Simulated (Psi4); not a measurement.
# BP86/def2-TZVPD (density fitting, sweep point 6) run of GaCl3 (gallium trichloride (monomer))

Aim: the vertical electron affinity of GaCl3 (gallium trichloride (monomer)) at BP86/def2-TZVPD (density fitting, sweep point 6), from 2 runs. 

Program for the calculation: Psi4 1.11.

4 further runs of the same task are left out: 4 set aside as unsound or not needed. Runs told in other sessions of the task aren't counted.

**Experimental background.**

**Q: Which species do the values describe?**
A: They describe the GaCl$_3$ monomer in the gas, a planar molecule of $D_{3h}$ symmetry [2]. The vapour can also hold the chlorine-bridged dimer Ga$_2$Cl$_6$, whose bond lengths and frequencies are different and should not be compared with these.

**Q: How long is the Ga–Cl bond?**
A: Gas electron diffraction gives $2.110$ Å, a compiled value [2]. Vibrational averaging makes a diffraction distance of this kind slightly longer than the equilibrium bond length, and the more so in a hot vapour, so a calculated equilibrium length should come out somewhat shorter.

**Q: What are the vibrational frequencies?**
A: Compiled values for the gaseous monomer are $382\ \mathrm{cm^{-1}}$ for $\nu_1$ ($A_1'$), $145\ \mathrm{cm^{-1}}$ for $\nu_2$ ($A_2''$), $450\ \mathrm{cm^{-1}}$ for $\nu_3$ ($E'$) and $128\ \mathrm{cm^{-1}}$ for $\nu_4$ ($E'$) [3]. All four are old values, and that for $\nu_3$ appears to be rounded, so it is the loosest guide of the set. They are observed frequencies, not harmonic ones.

**Q: What does photoelectron spectroscopy show?**
A: Six bands are listed for the gas, with positions that are vertical ionisation energies. Four are assigned to chlorine $\pi$ orbitals, at $11.96$, $12.30$, $12.44$ and $13.20$ eV, and two to $\sigma$ bonding orbitals, at $13.96$ and $16.44$ eV [1]. The second and third bands lie only $0.14$ eV apart, so their order is a delicate matter for a calculation.

**Q: How closely should a calculation match these numbers?**
A: As compiled values, they suit a check of the general structure, the order of the modes and the pattern of ionisation energies, rather than a fine test of method.

Sources

[1] a printed reference work, on photoelectron spectra of gaseous metal halides and oxides
[2] a printed reference work, on gas-phase structures of small inorganic molecules
[3] a printed reference work, on vibrational frequencies of planar XY3 molecules and ions

The runs below aren't set against these values.

### Step 1. The system as given

The species is GaCl3 (4 atoms), meant as a singlet with charge 0. SMILES: `[Cl][Ga]([Cl])[Cl]`. Geometry: relaxed at PBE0-D4/def2-TZVP.

Bond lengths: Cl1–Ga2 2.112 Å, Ga2–Cl3 2.112 Å, Ga2–Cl4 2.112 Å. Angles: Cl1–Ga2–Cl3 120.0°, Cl1–Ga2–Cl4 120.0°, Cl3–Ga2–Cl4 120.0°.

### Step 2. A single-point energy at BP86/def2-TZVPD (density fitting, sweep point 6)

Input file job.in:

```
memory 1600 mb

molecule {
  0 1
  Cl     1.63782563     0.70184428     3.56685806
  Ga     0.02607822    -0.02853486    -0.00963760
  Cl    -0.17064227    -3.77000362    -1.38252363
  Cl    -1.38838178     2.98255474    -2.21305826
  units au
  symmetry c1
}

set basis def2-TZVPD
set puream true
set scf_type df
set dft_radial_points 99
set dft_spherical_points 590
set d_convergence 1e-08
set e_convergence 1e-08

energy("bp86")
```

On the command line:

```sh
psi4 -n 1 job.in job.out
```

job.out:

```text
[...]
  Running in c1 symmetry.
[...]
  Nuclear repulsion =  521.658164644787121
[...]
  Multiplicity = 1
[...]
  Nalpha       = 41
  Nbeta        = 41
[...]
    Number of basis functions: 192
[...]
   @DF-RKS iter   1: -3303.53205753599832   -3.98817e-01   1.87001e-02 ADIIS/DIIS
[...]
   @DF-RKS iter  13: -3306.05584286241765   -1.04592e-11   1.33028e-09 DIIS
[...]
    Orbital Energies [Eh]
    ---------------------
    Doubly Occupied:
       1A   -371.133210     2A   -100.735265     3A   -100.735259
       4A   -100.735252     5A    -45.428536     6A    -40.272561
       7A    -40.268587     8A    -40.268587     9A     -9.200678
      10A     -9.200661    11A     -9.200655    12A     -7.020923
      13A     -7.020920    14A     -7.020913    15A     -7.015135
      16A     -7.015133    17A     -7.015124    18A     -7.013997
      19A     -7.013996    20A     -7.013988    21A     -5.348910
      22A     -3.680690    23A     -3.672110    24A     -3.672110
      25A     -0.828030    26A     -0.824322    27A     -0.824320
      28A     -0.812053    29A     -0.812051    30A     -0.766812
      31A     -0.746661    32A     -0.746653    33A     -0.454880
      34A     -0.371961    35A     -0.371954    36A     -0.336629
[...]
  @DF-RKS Final Energy: -3306.05584286241765
   => Energetics <=
    Nuclear Repulsion Energy =            521.6581646447871208
    One-Electron Energy =               -5630.0791520972952640
    Two-Electron Energy =                1962.6476022067404301
    DFT Exchange-Correlation Energy =    -160.2824576166502766
    Empirical Dispersion Energy =           0.0000000000000000
    VV10 Nonlocal Energy =                  0.0000000000000000
    Total Energy =                      -3306.0558428624176486
[...]
 Multipole Moments:
 ------------------------------------------------------------------------------------
     Multipole            Electronic (a.u.)      Nuclear  (a.u.)        Total (a.u.)
 ------------------------------------------------------------------------------------
 L = 1.  Multiply by 2.5417464519 to convert [e a0] to [Debye]
 Dipole X            :         -0.0004280            0.0002860           -0.0001420
 Dipole Y            :         -0.0000194           -0.0000000           -0.0000194
 Dipole Z            :         -0.0001882            0.0000953           -0.0000929
 Magnitude           :                                                    0.0001708
[...]
```

Run time: 16 s. Hardware: 1 thread of AMD EPYC 9R45 (Zen 5), shared host; peak memory 1.3 GiB.

### Step 3. The doublet anion

Input file input.dat:

```
memory 1600 MB

molecule system {
  -1 2
  Cl     1.63782563     0.70184428     3.56685806
  Ga     0.02607822    -0.02853486    -0.00963760
  Cl    -0.17064227    -3.77000362    -1.38252363
  Cl    -1.38838178     2.98255474    -2.21305826
  units au
  symmetry c1
}

set globals {
  basis                def2-TZVPD
  reference            uks
  puream               true
  scf_type             df
  dft_radial_points    99
  dft_spherical_points 590
  d_convergence        1e-08
  e_convergence        1e-08
  maxiter              100
}

energy('bp86')
```

On the command line:

```sh
psi4 -n 1 input.dat output.dat
```

output.dat:

```text
[...]
  Running in c1 symmetry.
[...]
  Nuclear repulsion =  521.658164644787121
[...]
  Multiplicity = 2
[...]
  Nalpha       = 42
  Nbeta        = 41
[...]
    Number of basis functions: 192
[...]
   @DF-UKS iter   1: -3303.33213248625589   -1.98892e-01   1.90921e-02 ADIIS/DIIS
[...]
   @DF-UKS iter  15: -3306.08278970542324   -1.04592e-11   1.93902e-09 DIIS
[...]
   @S^2 Observed:                7.514873963E-01
[...]
    Orbital Energies [Eh]
    ---------------------
    Alpha Occupied:
       1A   -370.916862     2A   -100.544875     3A   -100.544868
       4A   -100.544865     5A    -45.213714     6A    -40.056343
       7A    -40.054312     8A    -40.054312     9A     -9.011879
      10A     -9.011860    11A     -9.011858    12A     -6.831036
      13A     -6.831034    14A     -6.831030    15A     -6.826808
      16A     -6.826804    17A     -6.826801    18A     -6.825777
      19A     -6.825773    20A     -6.825771    21A     -5.133883
      22A     -3.463057    23A     -3.458627    24A     -3.458627
      25A     -0.623086    26A     -0.620396    27A     -0.620393
      28A     -0.597855    29A     -0.597853    30A     -0.573848
      31A     -0.557808    32A     -0.557803    33A     -0.270327
      34A     -0.190721    35A     -0.190716    36A     -0.159412
[...]
  @DF-UKS Final Energy: -3306.08278970542324
   => Energetics <=
    Nuclear Repulsion Energy =            521.6581646447871208
    One-Electron Energy =               -5646.0934420834855700
    Two-Electron Energy =                1978.8633704858286819
    DFT Exchange-Correlation Energy =    -160.5108827525529591
    Empirical Dispersion Energy =           0.0000000000000000
    VV10 Nonlocal Energy =                  0.0000000000000000
    Total Energy =                      -3306.0827897054232380
  UHF NO Occupations:
  HONO-2 :   40  A 1.9999017
  HONO-1 :   41  A 1.9995021
[...]
 Multipole Moments:
 ------------------------------------------------------------------------------------
     Multipole            Electronic (a.u.)      Nuclear  (a.u.)        Total (a.u.)
 ------------------------------------------------------------------------------------
 L = 1.  Multiply by 2.5417464519 to convert [e a0] to [Debye]
 Dipole X            :         -0.0000949            0.0002860            0.0001911
 Dipole Y            :         -0.0000267           -0.0000000           -0.0000267
 Dipole Z            :         -0.0001783            0.0000953           -0.0000830
 Magnitude           :                                                    0.0002101
[...]
```

Wall time 28 s (1 thread of AMD EPYC 9R45 (Zen 5), shared host); peak memory 1.3 GiB.

### Step 4. What came out

At BP86/def2-TZVPD (density fitting, sweep point 6):

| quantity | value |
| --- | --- |
| singlet GaCl3: total energy | -3306.05584 Eh |
| singlet GaCl3: dipole moment | 0.00 D |
| singlet GaCl3: HOMO energy | -8.17 eV |
| singlet GaCl3: LUMO energy | -3.13 eV |
| singlet GaCl3: HOMO–LUMO gap | 5.04 eV |
| doublet anion: total energy | -3306.08279 Eh |
| doublet anion: HOMO energy (highest over α and β) | 1.38 eV |
| doublet anion: LUMO energy (lowest over α and β) | 1.80 eV |
| doublet anion: ⟨S²⟩ | 0.751 |
| vertical electron affinity (to the doublet anion) | 0.733 eV |

**Reading.** At fixed nuclei the extra electron is bound by 0.73 eV (16.9 kcal/mol). The HOMO (doublet anion) lies at positive energy, 1.38 eV, from the functional's self-interaction, a short basis or an electron that isn't bound; only total energies against the neutral tell.
